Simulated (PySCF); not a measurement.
**SiF2 (SMILES F[Si]F) at FCI/STO-6G**

What is the vertical ionisation energy of SiF2 at FCI/STO-6G? Input form: a Python script.

The results are computed with PySCF 2.14.0.

8 further runs of the same task are left out: 8 set aside as unsound or not needed.

**What is known from experiment.**

The species is the free difluorosilylene molecule, with a singlet ground state, X ¹A₁. All values are taken from reference works.

Geometry offers the most direct comparison. Microwave spectroscopy gives an equilibrium Si–F distance of 1.590 Å and an equilibrium F–Si–F angle of 100.8° [5], which correspond to the minimum of a calculated potential surface. The effective r₀ angle is 101.0° [4]. The rotational constants A₀ = 1.021, B₀ = 0.294 and C₀ = 0.228 cm⁻¹ [4] belong to the ground vibrational level, so constants computed from a static geometry differ from them by vibrational averaging.

For the gas, the symmetric stretch is given as 853 cm⁻¹ and the bend as 344 cm⁻¹ [3]. A second compilation puts the bend at 345 cm⁻¹, listed with matrix data but possibly from gas-phase work, and the symmetric and antisymmetric stretches of the matrix-isolated molecule at 851.5 and 864.6 cm⁻¹ [2]. These are observed fundamentals. Harmonic frequencies should lie above them, by roughly 10 cm⁻¹ for the stretches and less for the bend. The matrix values also contain a shift due to the host, which a calculation on the free molecule leaves out.

The electric dipole moment of the singlet is 1.23 ± 0.02 D [1].

Two excited states have r₀ structures from electronic spectroscopy. The triplet ³B₁ has a bond length of 1.586 Å and an angle of 113.1°, and the singlet ¹B₁ has 1.601 Å and 115.9° [3]. The origin T₀₀ of the triplet lies 26319.478 cm⁻¹ above the ground state [3]. It connects the lowest vibrational levels of the two states, so its counterpart is the adiabatic energy difference corrected for the change in zero-point energy, not the vertical excitation energy. The singlet A ¹B₁ is excited from the ground state at 225 nm in laser-induced fluorescence on fluorine-containing plasmas [6]. That wavelength marks a vibronic transition and is likewise no measure of the vertical energy.

The enthalpy of formation is much less settled. The values for the gas are −638 ± 6 kJ/mol at 298 K [9], −619 ± 17 kJ/mol from tensimetric work [7], −587.85 kJ/mol [8] and −582 kJ/mol from transpiration measurements [7]. The first two agree within their uncertainties. The last two are older values and carry less weight. With 56 kJ/mol between the extremes, the set can expose a gross error in a computed enthalpy but cannot rank good methods.

The first ionisation energy of 11.29 ± 0.1 eV, from retarding-potential-difference electron impact [10], is an old threshold. Later values are lower, near 10.8 eV, and it is a poor target for calculation.

Sources

[1] a printed reference work, on gas-phase electric dipole moments of inorganic molecules
[2] a printed reference work, on vibrational frequencies of triatomic metal halides
[3] a printed reference work, on spectroscopy of triatomic heavy carbene analogs
[4] a printed reference work, on rotational constants and geometry of small molecules
[5] a printed reference work, on gas-phase molecular structures of inorganic molecules
[6] a printed reference work, on laser-induced fluorescence detection of plasma species
[7] a printed reference work, on structures and heats of formation of silylenes
[8] a printed reference work, on thermochemical and exergy tables of inorganic chemicals
[9] a printed reference work, on enthalpies of formation of free radicals
[10] a printed reference work, on ionization and appearance potentials of silicon compounds

This is context; the session makes no direct comparison.

### Step 1. Starting point

SiF2 has 3 atoms, charge 0, and is taken as a singlet. SMILES: `F[Si]F`. The shape is that of a PBE0-D4/def2-TZVP optimisation.

Bond lengths: F1–Si2 1.602 Å, Si2–F3 1.602 Å. Angles: F1–Si2–F3 100.6°.

### Step 2. The energy at FCI/STO-6G

Contents of geometry.xyz:

```xyz
3

F      0.166300     1.246800     0.229400
Si    -0.594900    -0.046400    -0.330100
F      0.428600    -1.200400     0.100700
```

Contents of input.py:

```python
from pyscf import gto, scf, mcscf
from pyscf import fci

molecule = gto.Mole()
molecule.atom = 'geometry.xyz'
molecule.max_memory = 1860
molecule.verbose = 3
molecule.basis = 'sto-6g'
molecule.charge = 0
molecule.build()

mf = scf.RHF(molecule)
mf.conv_tol = 1e-10
mf.kernel()
if not mf.converged:
    mf = mf.newton().run(mf.mo_coeff, mf.mo_occ)

cas = mcscf.CASCI(mf, mf.mo_coeff.shape[-1] - 7, (molecule.nelec[0] - 7, molecule.nelec[1] - 7))  # full CI above the frozen core
cas.fcisolver = fci.direct_spin0.FCI(molecule)  # even spin states alone
cas.kernel()
print('<S^2> = %.4f' % cas.fcisolver.spin_square(cas.ci, cas.ncas, cas.nelecas)[0])
energy = cas.e_tot
print(f'total energy: {energy:.8f} hartree')
```

Started as:

```sh
$ OMP_NUM_THREADS=1 python input.py
```

Standard output:

```text
converged SCF energy = -485.819447721926
CASCI E = -485.908515858166  E(CI) = -79.7796665290574  S^2 = 0.0000000
<S^2> = 0.0000
total energy: -485.90851586 hartree
```

Wall time 0.78 s (1 thread of Intel Xeon 6975P-C (Granite Rapids), shared host); peak memory 0.13 GiB.

### Step 3. The doublet cation, same level

Contents of input.py:

```python
from pyscf import gto, scf, mcscf

mol = gto.M(
    atom='''
F    0.166300   1.246800   0.229400
Si  -0.594900  -0.046400  -0.330100
F    0.428600  -1.200400   0.100700
''',
    charge=1,
    spin=1,
    max_memory=1860,
    verbose=3,
    basis='sto-6g',
)

hf = scf.ROHF(mol)
hf.conv_tol = 1e-10
hf.kernel()
if not hf.converged:
    hf = hf.newton().run(hf.mo_coeff, hf.mo_occ)

cas = mcscf.CASCI(hf, hf.mo_coeff.shape[-1] - 7, (mol.nelec[0] - 7, mol.nelec[1] - 7))  # full CI above the frozen core
cas.fix_spin_(ss=0.75)
cas.kernel()
e_final = cas.e_tot
print('E(%s) = %.9f' % ('FCI', e_final))
```

Started as:

```sh
$ OMP_NUM_THREADS=1 python input.py
```

Standard output:

```text
converged SCF energy = -485.568174058603
CASCI E = -485.687182815570  E(CI) = -79.5553288101877  S^2 = 0.7500000
E(FCI) = -485.687182816
```

Wall time 1.7 s (1 thread of Intel Xeon 6975P-C (Granite Rapids), shared host); peak memory 0.14 GiB.

### Step 4. Outcome

Level: FCI/STO-6G, 7 core orbitals frozen.

```
                                                   quantity          value
                                 singlet SiF2: total energy  -485.90852 Eh
         singlet SiF2: dipole moment (Hartree–Fock density)         1.00 D
          singlet SiF2: HOMO energy (Hartree–Fock orbitals)       -7.00 eV
          singlet SiF2: LUMO energy (Hartree–Fock orbitals)        6.69 eV
        singlet SiF2: HOMO–LUMO gap (Hartree–Fock orbitals)       13.69 eV
  singlet SiF2: correlation energy (7 core orbitals frozen)      -89.1 mEh
                               doublet cation: total energy  -485.68718 Eh
doublet cation: correlation energy (7 core orbitals frozen)     -119.0 mEh
         vertical ionisation energy (to the doublet cation)       6.023 eV
```

**Reading.** The vertical ionisation energy comes to 6.02 eV (581 kJ/mol). In a minimal basis such a difference can be off by several eV, whatever the method. Mulliken charges (doublet cation) of the mean-field density run from -0.19 on F1 to +1.37 on Si2.
